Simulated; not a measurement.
# CdS: the cell at several levels of theory

How does the equilibrium cell of CdS (wurtzite) depend on the functional? It is relaxed with PBE and r2SCAN.

Program: an electronic-structure code. PAW datasets, plane waves, zero pressure. The values are computed, spin-unpolarised, and not measurements.

## (1) The system as given

This is the cell as the run starts from it, not yet at rest; its lengths are not the crystal's.

It is hexagonal, P6_3mc (No. 186); a = 3.935 Å, c = 6.426 Å in the conventional setting, 21.55 Å³ an atom. Cd has 4 S at 2.41 Å; S has 4 Cd at 2.41 Å.

As a file:

```cif
data_structure
_symmetry_space_group_name_H-M 'P6_3mc'
_symmetry_Int_Tables_number 186
_cell_length_a 3.9354
_cell_length_b 3.9354
_cell_length_c 6.4264
_cell_angle_alpha 90.000
_cell_angle_beta 90.000
_cell_angle_gamma 120.000
_cell_volume 86.19
loop_
_atom_site_label
_atom_site_type_symbol
_atom_site_symmetry_multiplicity
_atom_site_Wyckoff_symbol
_atom_site_fract_x
_atom_site_fract_y
_atom_site_fract_z
_atom_site_occupancy
Cd1 Cd 2 b 0.33333 0.66667 0.00000 1
S1 S 2 b 0.33333 0.66667 0.37500 1
```

## (2) Relaxation with PBE

Input file input.yaml:

```yaml
crystal:
  lattice:
    - [3.9353502208, 0.0, 0.0]
    - [-1.9676751104, 3.408113264, 0.0]
    - [0.0, 0.0, 6.4264269105]
  atoms:
    - { symbol: Cd, position: [0.3333333333, 0.6666666667, 0.0] }
    - { symbol: Cd, position: [0.6666666667, 0.3333333333, 0.5] }
    - { symbol: S, position: [0.3333333333, 0.6666666667, 0.375] }
    - { symbol: S, position: [0.6666666667, 0.3333333333, 0.875] }
kpoints:
  mp_grid: { grid: [6, 6, 4] }
hamiltonian:
  xc: pbe
scf:
  occupations: { method: fermi_dirac, width: 0.02 }
relax:
  f_tol: 0.005
  cell: {}
```

The run is started by

```bash
> dft run input.yaml --threads 2 --pin off --max-ram 2211MiB --backend cpu --events-out ev --progress --plain --runs-dir out
```

Further steps of the session: Relaxation with r2SCAN.

Q: Predict the outcome of this session. Wanted: for each run, a; c; volume; space group; SCF geometries.

As calculated:

```
 level  a (Å)  c (Å)  volume (Å³/atom)  space group  SCF geometries
   PBE  4.197  6.828            26.033       P6_3mc               6
r2SCAN  4.165  6.766            25.407       P6_3mc               4
```

What this shows: From the start to the first minimum the volume moved by +20.8 %. r2SCAN gives the smallest cell and PBE the largest; they differ by 2.5 % in volume, a mean of 0.8 % in length. A measured a is 4.1354 Å (300 K; a printed reference work, data compilation); the misses are PBE +1.5 %, r2SCAN +0.7 %. A measured c is 6.712 Å (300 K; a printed reference work, data compilation); the misses are PBE +1.7 %, r2SCAN +0.8 %. The calculation is for a static lattice, without the thermal expansion and zero-point motion that a measured cell holds.

**Sources of the measured values.**

From a printed reference work, data compilation, for a bulk crystal of CdS at 300 K: lattice constant a 4.1354 ± 0.0008 Å; lattice constant c 6.712 ± 0.0007 Å.

Wall times with 4 atoms in the input: PBE relaxation, 14 s; r2SCAN relaxation, 29 s. They ran on 2 threads of Arm Neoverse V1. Each time covers all that its run computed. The hosts were shared, so the times are rough. The program was a development build.
